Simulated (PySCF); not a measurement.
# CCSDTQ/STO-6G run of P2 (diphosphorus)

Aim: the energy change on altering one bond length of P2 (diphosphorus) at CCSDTQ/STO-6G, from 2 runs. 

The calculation is run with PySCF 2.14.0.

21 further runs of the same task are left out: 10 that didn't finish, 11 set aside as unsound or not needed.

**What is known from experiment.**

Diphosphorus, P₂: measured properties of the free molecule

All the values here are for P₂ in the gas and are taken from reference works.

Spectroscopy gives the geometry and the vibration of the molecule in its electronic ground state, X ¹Σg⁺. Ultraviolet spectroscopy puts the equilibrium P–P distance at 1.8931 Å [8]. Other compiled equilibrium distances are 1.8939 Å [5] and 1.89 Å [7], so the two more closely quoted lengths differ by 0.0008 Å. The harmonic vibrational constant ωₑ is given as 780.89 cm⁻¹ [5] and 780.8 cm⁻¹ [7]. Both are harmonic constants, to be compared with a calculated harmonic frequency; the observed fundamental lies a few cm⁻¹ lower because the bond is anharmonic.

Ionisation of the neutral molecule requires 10.53 eV [9] or 10.56 eV [7], a difference of 0.03 eV.

For dissociation into two phosphorus atoms, the energy D₀ of the ground state is 5.031 eV [5]. A second compilation gives a dissociation energy of 5.03 eV [6], and a third gives a P–P bond energy of 117 kcal/mol [4], or about 5.1 eV. D₀ is counted from the lowest vibrational level, so the well depth from a static calculation has to be reduced by the zero-point energy, about 0.05 eV, before the two are compared.

Thermochemical data give the enthalpy of formation of the gas from white phosphorus. The compiled values are 144.0 ± 2 kJ/mol at 298.15 K [3] and 143.65 ± 2.1 kJ/mol [1], which agree well within their uncertainties. An older value, 33.82 kcal/mol at 298.15 K [2], is lower by roughly 2 kJ/mol. White phosphorus is not the most stable form of the element, and a calculation that takes black phosphorus as its reference should give a larger enthalpy of formation.

Sources

[1] a printed reference work, on standard thermodynamic properties of minerals and elements
[2] a printed reference work, on heats and free energies of formation of compounds
[3] a printed reference work, on standard thermochemical values of elements and compounds
[4] a printed reference work, on lone pairs, electronegativity and diatomic bond energies
[5] a printed reference work, on spectroscopic constants of diatomic molecules
[6] a printed reference work, on electron affinities and diatomic molecule dissociation energies
[7] a printed reference work, on atomic polarizabilities and spectroscopic constants of diatomic molecules
[8] a printed reference work, on gas-phase molecular structures of inorganic molecules
[9] a printed reference work, on ionic radii, ionisation potentials and electron affinities

This is context; the session makes no direct comparison.

## Step 1: The molecule

P2 has 2 atoms, charge 0, and is taken as a singlet. SMILES: `P#P`. Geometry: the measured bond length.

Bond lengths: P1–P2 1.893 Å.

## Step 2: The energy at CCSDTQ/STO-6G

job.py

```python
from pyscf import gto, cc

mol = gto.M(
    atom='P 0.000000 0.000000 0.000000; P 0.000000 0.000000 1.893400',
    verbose=4,
    max_memory=1860,
    basis='sto-6g',
    charge=0,
)

myscf = mol.RHF()
myscf.conv_tol = 1e-10
myscf.kernel()
if not myscf.converged:
    myscf = myscf.newton().run(myscf.mo_coeff, myscf.mo_occ)

mycc = cc.CCSDTQ(myscf, frozen=10)
mycc.kernel()
e_tot = mycc.e_tot
print('E(%s) = %.9f' % ('CCSDTQ', e_tot))
```

On the command line:

```console
OMP_NUM_THREADS=1 python job.py
```

Standard output:

```text
PySCF version 2.14.0

[INPUT] num. atoms = 2
[INPUT] num. electrons = 30
[INPUT] charge = 0
[INPUT] spin (= nelec alpha-beta = 2S) = 0
[INPUT] symmetry False subgroup None
[INPUT] Mole.unit = angstrom
[INPUT] Symbol           X                Y                Z      unit          X                Y                Z       unit  Magmom
[INPUT]  1 P      0.000000000000   0.000000000000   0.000000000000 AA    0.000000000000   0.000000000000   0.000000000000 Bohr   0.0
[INPUT]  2 P      0.000000000000   0.000000000000   1.893400000000 AA    0.000000000000   0.000000000000   3.578007444251 Bohr   0.0

nuclear repulsion = 62.8841620666526
number of shells = 10
number of NR pGTOs = 108
number of NR cGTOs = 18
basis = sto-6g
ecp = {}

******** <class 'pyscf.scf.hf.RHF'> ********
method = RHF
initial guess = minao
damping factor = 0
level_shift factor = 0
DIIS = <class 'pyscf.scf.diis.CDIIS'>
diis_start_cycle = 1
diis_space = 8
diis_damp = 0
SCF conv_tol = 1e-10
SCF conv_tol_grad = None
SCF max_cycles = 50
direct_scf = True
direct_scf_tol = 1e-13
Set gradient conv threshold to 1e-05
Initial guess from minao.
init E= -678.713491016918
  HOMO = -0.231406987142407  LUMO = 0.0356900408652837  gap/eV = 7.26808
cycle= 1 E= -678.997387030241  delta_E= -0.284  |g|= 0.0407  |ddm|= 2.37
  HOMO = -0.21115818758266  LUMO = 0.233285590950517  gap/eV = 12.09393
cycle= 2 E= -678.997574481781  delta_E= -0.000187  |g|= 0.00284  |ddm|= 0.0339
  HOMO = -0.211860130014681  LUMO = 0.232790685775215  gap/eV = 12.09956
cycle= 3 E= -678.997577281203  delta_E= -2.8e-06  |g|= 0.000363  |ddm|= 0.0066
  HOMO = -0.211954350720118  LUMO = 0.232745699899058  gap/eV = 12.10090
cycle= 4 E= -678.997577355439  delta_E= -7.42e-08  |g|= 5.7e-06  |ddm|= 0.00129
  HOMO = -0.211955922603211  LUMO = 0.232744871632262  gap/eV = 12.10092
cycle= 5 E= -678.997577355454  delta_E= -1.53e-11  |g|= 9.57e-08  |ddm|= 1.78e-05
  HOMO = -0.211955940010231  LUMO = 0.232744860399789  gap/eV = 12.10093
Extra cycle  E= -678.997577355454  delta_E=    0  |g|= 1.3e-08  |ddm|= 1.58e-07
converged SCF energy = -678.997577355454

******** <class 'pyscf.cc.rccsdtq.RCCSDTQ'> ********
RCCSDTQ nocc = 5, nmo = 8
Allocating only the i<=j<=k<=l part of the T4 amplitude in memory
frozen orbitals 10
max_cycle = 50
conv_tol = 1e-07
conv_tol_normt = 1e-06
diis with the T4 amplitude
diis_space = 6
diis_start_cycle = 0
diis_start_energy_diff = 1e+09
einsum_backend: numpy
_make_eris_incore_RCCSDTQ
blksize  4

WARN: A large `blksize` is being used, which may cause large memory consumption
      for storing contraction intermediates. If memory is sufficient, consider using
      `pyscf.cc.rccsdtq_highm.RCCSDTQ` instead.

Approximate memory usage estimate
    T4 memory                44.3 KB
    R4 memory                44.3 KB
    Symmetrized T4 memory    44.3 KB
    ERIs memory              32.0 KB
    T1-ERIs memory           32.0 KB
    Intermediates memory     31.6 KB
    Block workspace           324 KB
    T4 einsum buffer          324 KB
Total estimated memory        877 KB
Init t2, MP2 energy = -679.154085427581  E_corr(MP2) -0.156508072126
Init E_corr(RCCSDTQ) = -0.156508072126028
cycle =  1  E_corr(RCCSDTQ) = -0.129918435970  dE =  2.658963615564e-02  norm(d tamps) = 7.10344593e-02
cycle =  2  E_corr(RCCSDTQ) = -0.149129402814  dE = -1.921096684323e-02  norm(d tamps) = 5.49714795e-02
cycle =  3  E_corr(RCCSDTQ) = -0.143928720031  dE =  5.200682782361e-03  norm(d tamps) = 1.84944079e-02
cycle =  4  E_corr(RCCSDTQ) = -0.148823262498  dE = -4.894542467196e-03  norm(d tamps) = 1.76353307e-02
cycle =  5  E_corr(RCCSDTQ) = -0.149229345856  dE = -4.060833570919e-04  norm(d tamps) = 3.40317078e-03
cycle =  6  E_corr(RCCSDTQ) = -0.149064464910  dE =  1.648809458949e-04  norm(d tamps) = 6.65287456e-04
cycle =  7  E_corr(RCCSDTQ) = -0.149073243387  dE = -8.778477293719e-06  norm(d tamps) = 2.76888921e-04
cycle =  8  E_corr(RCCSDTQ) = -0.149067916145  dE =  5.327241823422e-06  norm(d tamps) = 6.89464040e-05
cycle =  9  E_corr(RCCSDTQ) = -0.149063958647  dE =  3.957498520835e-06  norm(d tamps) = 1.99083524e-05
cycle = 10  E_corr(RCCSDTQ) = -0.149066101781  dE = -2.143134740729e-06  norm(d tamps) = 9.18140811e-06
cycle = 11  E_corr(RCCSDTQ) = -0.149066134295  dE = -3.251370908619e-08  norm(d tamps) = 2.37009425e-06
cycle = 12  E_corr(RCCSDTQ) = -0.149066122823  dE =  1.147213599118e-08  norm(d tamps) = 7.65299934e-07
RCCSDTQ converged
E(RCCSDTQ) = -679.1466434782774   E_corr = -0.1490661228229047
E_corr(same-spin) = -0.0209754533652804
E_corr(oppo-spin) = -0.128090669457624
E(CCSDTQ) = -679.146643478
```

Wall time 2 s (1 thread of Arm Neoverse V1, shared host); peak memory 0.12 GiB.

## Step 3: The distorted shape

run.py

```python
from pyscf import gto, scf, cc

molecule = gto.M(
    atom='''
P      0.000000     0.000000    -1.789004
P      0.000000     0.000000     3.578007
''',
    verbose=3,
    unit='bohr',
    basis='sto-6g',
    max_memory=1860,
)

mf = scf.RHF(molecule)
mf.conv_tol = 1e-10
mf.kernel()
if not mf.converged:
    mf = mf.newton().run(mf.mo_coeff, mf.mo_occ)

mycc = cc.CCSDTQ(mf, frozen=10)
mycc.kernel()
e_final = mycc.e_tot
print('E(%s) = %.9f' % ('CCSDTQ', e_final))
```

On the command line:

```console
OMP_NUM_THREADS=1 python run.py
```

Standard output:

```text
converged SCF energy = -678.603445543451
_make_eris_incore_RCCSDTQ

WARN: A large `blksize` is being used, which may cause large memory consumption
      for storing contraction intermediates. If memory is sufficient, consider using
      `pyscf.cc.rccsdtq_highm.RCCSDTQ` instead.

RCCSDTQ converged
E(RCCSDTQ) = -678.988137984279   E_corr = -0.3846924408275068
E_corr(same-spin) = 0.143302792892781
E_corr(oppo-spin) = -0.527995233720287
E(CCSDTQ) = -678.988137984
```

It took 4.8 s on 1 thread of Arm Neoverse V1, shared host; peak memory 0.1 GiB.

## Step 4: Outcome

Level: CCSDTQ/STO-6G, 10 core orbitals frozen.

```
                                                         quantity          value
                                        first shape: total energy  -679.14664 Eh
                first shape: dipole moment (Hartree–Fock density)         0.00 D
                 first shape: HOMO energy (Hartree–Fock orbitals)       -5.77 eV
                 first shape: LUMO energy (Hartree–Fock orbitals)        6.33 eV
               first shape: HOMO–LUMO gap (Hartree–Fock orbitals)       12.10 eV
        first shape: correlation energy (10 core orbitals frozen)     -149.1 mEh
                                       first shape: T1 diagnostic          0.005
                                    distorted shape: total energy  -678.98814 Eh
            distorted shape: dipole moment (Hartree–Fock density)         0.00 D
             distorted shape: HOMO energy (Hartree–Fock orbitals)       -2.03 eV
             distorted shape: LUMO energy (Hartree–Fock orbitals)        3.79 eV
           distorted shape: HOMO–LUMO gap (Hartree–Fock orbitals)        5.82 eV
    distorted shape: correlation energy (10 core orbitals frozen)     -384.7 mEh
                                   distorted shape: T1 diagnostic          0.010
energy change with the P1–P2 bond stretched from 1.893 to 2.840 Å       4.313 eV
```

What this shows: With the P1–P2 bond stretched from 1.893 to 2.840 Å the energy rises by 4.31 eV (416 kJ/mol). The first shape isn't relaxed at this level, so the change isn't measured from a minimum. The minimal basis adds a large error of its own.
